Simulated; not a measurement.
**doublet CH6Si+: levels of theory compared**

Aim: a comparison of 6 runs (U-r2SCAN/STO-3G, U-r2SCAN0/STO-3G, U-revPBE/STO-3G, UCAM-B3LYP/STO-3G, UBCCD(T)/STO-3G, UCCSD/STO-3G) of doublet CH6Si+. 

The results are computed with an electronic-structure code.

47 further runs of the same task are left out: 1 that didn't finish, 46 set aside as unsound or not needed.

**What is known from experiment.**

Methylsilane is a symmetric rotor whose threefold axis runs along the C–Si bond. A compilation of rotational spectroscopy gives the rotational constant B, perpendicular to that axis, as 10968.96 MHz [5]. The compiled C–Si bond length is 1.867 Å [4], and the compiled electric dipole moment of the gas-phase molecule is 0.735 D [1].

The gas-phase heat of formation from the elements is listed as −8.0 kcal/mol, a compiled experimental value [3]. For breaking one Si–H bond to give CH₃SiH₂ and H, a reference work lists an enthalpy of 374.9 kJ/mol at 298 K [6]; this is an older value, and later work puts it higher. Zero-point energy, only partly offset by thermal terms, places this enthalpy roughly 20 kJ/mol below the static bond energy.

Fragmentation on ionization was studied in the gas phase by electron impact with the retarding potential difference method. The compiled appearance energies are 11.45 ± 0.05 eV for CH₄Si⁺, formed with loss of H₂, 11.80 ± 0.05 eV for CH₅Si⁺, formed with loss of H, and 14.05 ± 0.05 eV for CH₃Si⁺, formed with loss of H₂ and H [2]. Among these three channels, loss of H₂ thus opens first, 0.35 eV below loss of a hydrogen atom. These energies are onsets of ion formation, not adiabatic reaction energies.

Sources

[1] a printed reference work, on gas-phase electric dipole moments of small molecules
[2] a printed reference work, on ionization and appearance potentials of silicon compounds
[3] a printed reference work, on calculated and experimental heats of formation of molecules
[4] a printed reference work, on pi bonding and geometry of small molecules
[5] a printed reference work, on rotational energy levels of symmetric rotor molecules
[6] a printed reference work, on bond dissociation energies of polyatomic molecules

This is context; the session makes no direct comparison.

## Step 1: The molecule

The species is CH6Si+ (8 atoms), meant as a doublet with charge +1. SMILES of the parent species: `C[SiH3]`. The shape is that of a PBE0-D4/def2-TZVP optimisation. That shape belongs to the parent species and isn't relaxed for this state.

Bond lengths: C1–Si2 1.871 Å, C1–H3 1.092 Å, C1–H4 1.092 Å, C1–H5 1.092 Å, Si2–H6 1.488 Å, Si2–H7 1.488 Å, Si2–H8 1.488 Å. Some angles: C1–Si2–H6 110.7°, C1–Si2–H7 110.7°, C1–Si2–H8 110.7°, Si2–C1–H3 110.8°, Si2–C1–H4 110.8°, Si2–C1–H5 110.8°, H6–Si2–H7 108.2°, H6–Si2–H8 108.2°, H7–Si2–H8 108.2°, H3–C1–H4 108.1°.

## Step 2: A single-point energy at U-r2SCAN/STO-3G (run 1)

in.yaml reads:

```yaml
crystal:
  periodic: [false, false, false]
  atoms:
    - {symbol: C, position_ang: [-0.181500, 0.239740, -0.940300]}
    - {symbol: Si, position_ang: [0.162420, -0.214550, 0.841500]}
    - {symbol: H, position_ang: [-1.240470, 0.112510, -1.175580]}
    - {symbol: H, position_ang: [0.395470, -0.391420, -1.619800]}
    - {symbol: H, position_ang: [0.086600, 1.280720, -1.133860]}
    - {symbol: H, position_ang: [-0.624960, 0.646220, 1.765390]}
    - {symbol: H, position_ang: [1.605560, -0.040010, 1.159870]}
    - {symbol: H, position_ang: [-0.203110, -1.633210, 1.102780]}
basis:
  gaussian:
    orbitals: STO-3G
total_charge: 1
magnetization:
  spin_polarized: true
  initial_magnetization: 1
hamiltonian:
  xc: r2scan
accuracy: high
```

Command:

```
dft run in.yaml --threads 1 --pin off --max-ram 3480MiB --events-out events.jsonl --progress --plain --runs-dir runs
```

The program printed:

```text
Warning: RAYON_NUM_THREADS=1 ignored (pool sized by the plan → 1); use --threads N
Functional definition: r2SCAN
  name "r2SCAN"
  parameter k0 = 0.174
  parameter k1 = 0.065
  parameter a1 = 4.9479
  exchange = r2scan_x(k0 = k0, k1 = k1, a1 = a1)
  correlation = r2scan_c
361 factors; integrals over basis functions are off by at most 5.4e-9 eV
mean field evaluation 1: about -8893.7803 eV, gradient 1.9e1 eV
mean field evaluation 2: about -8887.1512 eV, gradient 3.2e1 eV
mean field evaluation 4: about -8896.2533 eV, gradient 5.4e0 eV
mean field evaluation 8: about -8896.7936 eV, gradient 2.3e0 eV
mean field evaluation 16: about -8896.7851 eV, gradient 2.3e-2 eV
mean field evaluation 32: about -8896.4225 eV, gradient 3.7e0 eV
mean field -8896.78509477 eV, -326.9508217751 hartree, gradient 9.3e-8 eV, S^2 0.753757; 6 other end points of the search recorded, 0 dependent functions left out
reference -8896.78509580 eV, -326.9508218132 hartree; 13, 12 occupied and 7, 8 virtual orbitals, 361 factors
Total energy: -8896.78509580 eV, -326.9508218132 hartree
```

It took 11 s on 1 thread of Arm Neoverse V2, shared host; peak memory 0.25 GiB.

## Step 3: The energy at U-r2SCAN0/STO-3G (run 2)

molecule.yaml reads:

```yaml
crystal:
  periodic: [false, false, false]
  atoms:
    - {symbol: C, position_ang: [-0.181500, 0.239740, -0.940300]}
    - {symbol: Si, position_ang: [0.162420, -0.214550, 0.841500]}
    - {symbol: H, position_ang: [-1.240470, 0.112510, -1.175580]}
    - {symbol: H, position_ang: [0.395470, -0.391420, -1.619800]}
    - {symbol: H, position_ang: [0.086600, 1.280720, -1.133860]}
    - {symbol: H, position_ang: [-0.624960, 0.646220, 1.765390]}
    - {symbol: H, position_ang: [1.605560, -0.040010, 1.159870]}
    - {symbol: H, position_ang: [-0.203110, -1.633210, 1.102780]}
basis:
  gaussian: {orbitals: STO-3G}
total_charge: 1
magnetization: {spin_polarized: true, initial_magnetization: 1}
hamiltonian: {xc: {name: r2SCAN0}}
accuracy: high
```

Command:

```
dft run molecule.yaml --threads 1 --pin off --max-ram 3480MiB --events-out events.jsonl --progress --plain --runs-dir runs
```

The program printed:

```text
Warning: RAYON_NUM_THREADS=1 ignored (pool sized by the plan → 1); use --threads N
Functional definition: r2SCAN0
  name "r2SCAN0"
  parameter a = 0.25
[... 3 set-up lines as earlier in the session ...]
  exchange = (1 - a)*r2scan_x(k0 = k0, k1 = k1, a1 = a1) + a*exact_x
[... 1 set-up line as earlier in the session ...]
361 factors; integrals over basis functions are off by at most 5.4e-9 eV
mean field evaluation 1: about -8894.3575 eV, gradient 1.7e1 eV
mean field evaluation 2: about -8891.6979 eV, gradient 2.4e1 eV
mean field evaluation 4: about -8896.6266 eV, gradient 7.3e-1 eV
mean field evaluation 8: about -8896.7600 eV, gradient 7.2e-1 eV
mean field evaluation 16: about -8896.8045 eV, gradient 3.8e-3 eV
mean field evaluation 32: about -8896.7375 eV, gradient 3.9e-1 eV
mean field -8896.80437813 eV, -326.9515304258 hartree, gradient 1.7e-8 eV, S^2 0.753189; 4 other end points of the search recorded, 0 dependent functions left out
reference -8896.80437893 eV, -326.9515304550 hartree; 13, 12 occupied and 7, 8 virtual orbitals, 361 factors
Total energy: -8896.80437893 eV, -326.9515304550 hartree
```

It took 6.3 s on 1 thread of Arm Neoverse V2, shared host; peak memory 0.26 GiB.

Runs 3 to 5 aren't shown in full; the table further down has their settings and results.

## Step 4: A single-point energy at UCCSD/STO-3G (run 6)

job.yaml reads:

```yaml
crystal:
  periodic: [false, false, false]
  atoms:
    - {symbol: C, position_ang: [-0.181500, 0.239740, -0.940300]}
    - {symbol: Si, position_ang: [0.162420, -0.214550, 0.841500]}
    - {symbol: H, position_ang: [-1.240470, 0.112510, -1.175580]}
    - {symbol: H, position_ang: [0.395470, -0.391420, -1.619800]}
    - {symbol: H, position_ang: [0.086600, 1.280720, -1.133860]}
    - {symbol: H, position_ang: [-0.624960, 0.646220, 1.765390]}
    - {symbol: H, position_ang: [1.605560, -0.040010, 1.159870]}
    - {symbol: H, position_ang: [-0.203110, -1.633210, 1.102780]}
basis:
  gaussian:
    orbitals: STO-3G
total_charge: 1
magnetization:
  spin_polarized: true
  initial_magnetization: 1
correlation:
  method: ccsd
  frozen_orbitals: {C: 1, H: 0, Si: 5}
accuracy: high
scf:
  omitted_lower_state_checks: [cluster_reference, increment]
```

Command:

```
dft run job.yaml --threads 1 --pin off --max-ram 3480MiB --events-out events.jsonl --progress --plain --runs-dir runs
```

The program printed, shortened:

```text
Warning: RAYON_NUM_THREADS=1 ignored (pool sized by the plan → 1); use --threads N
Functional definition: HF
  name "HF"
[...]
361 factors; integrals over basis functions are off by at most 5.4e-9 eV
[...]
mean field -8875.03796930 eV, -326.1516296550 hartree, gradient 1.9e-8 eV, S^2 0.755866; 6 other end points of the search recorded, 0 dependent functions left out
6 core orbitals not correlated: weight in the atoms' cores, before any rotation towards them, 1.000 or more for the frozen orbitals, at most 0.000 for the correlated occupied ones
reference -8875.03796930 eV, -326.1516296550 hartree; 7, 6 occupied and 7, 8 virtual orbitals, 361 factors
second order -2.42100287 eV of doubles, -0.00000000 eV of singles
cycle   1  -3.10635363 eV  change   -6.9e-1 eV  update   6.7e-2
[...]
cycle  24  -3.49378677 eV  change  -9.9e-10 eV  update   1.2e-9
Total energy: -8878.53175607 eV, -326.2800239504 hartree
Checks for a lower state left out: cluster_reference, increment
```

Run time: 0.28 s. Hardware: 1 thread of Arm Neoverse V2, shared host.

## Step 5: Overview of the runs

```
run              level  frozen core orbitals  energy (Eh)   ⟨S²⟩  wall time
  1    U-r2SCAN/STO-3G                     –  -326.950822  0.754       11 s
  2   U-r2SCAN0/STO-3G                     –  -326.951530  0.753      6.3 s
  3    U-revPBE/STO-3G                     –  -326.933957  0.751      7.5 s
  4  UCAM-B3LYP/STO-3G                     –  -326.942099  0.752      4.5 s
  5    UBCCD(T)/STO-3G                     6  -326.281085  0.756     0.36 s
  6       UCCSD/STO-3G                     6  -326.280024  0.756     0.28 s
```

## Step 6: Summary of results

| quantity | value |
| --- | --- |
| run 6: total energy | -326.28002 Eh |
| run 6: correlation energy (6 core orbitals frozen) | -128.4 mEh |
| run 6: ⟨S²⟩ of the reference determinant | 0.756 |
| run 6: T1 diagnostic | 0.010 |

Totals of different functionals can't be ranked against each other. In runs 1, 2, 3, 4, 5, 6 the basis is minimal, so the values are rough. All runs together took 29 s, the longest 11 s.
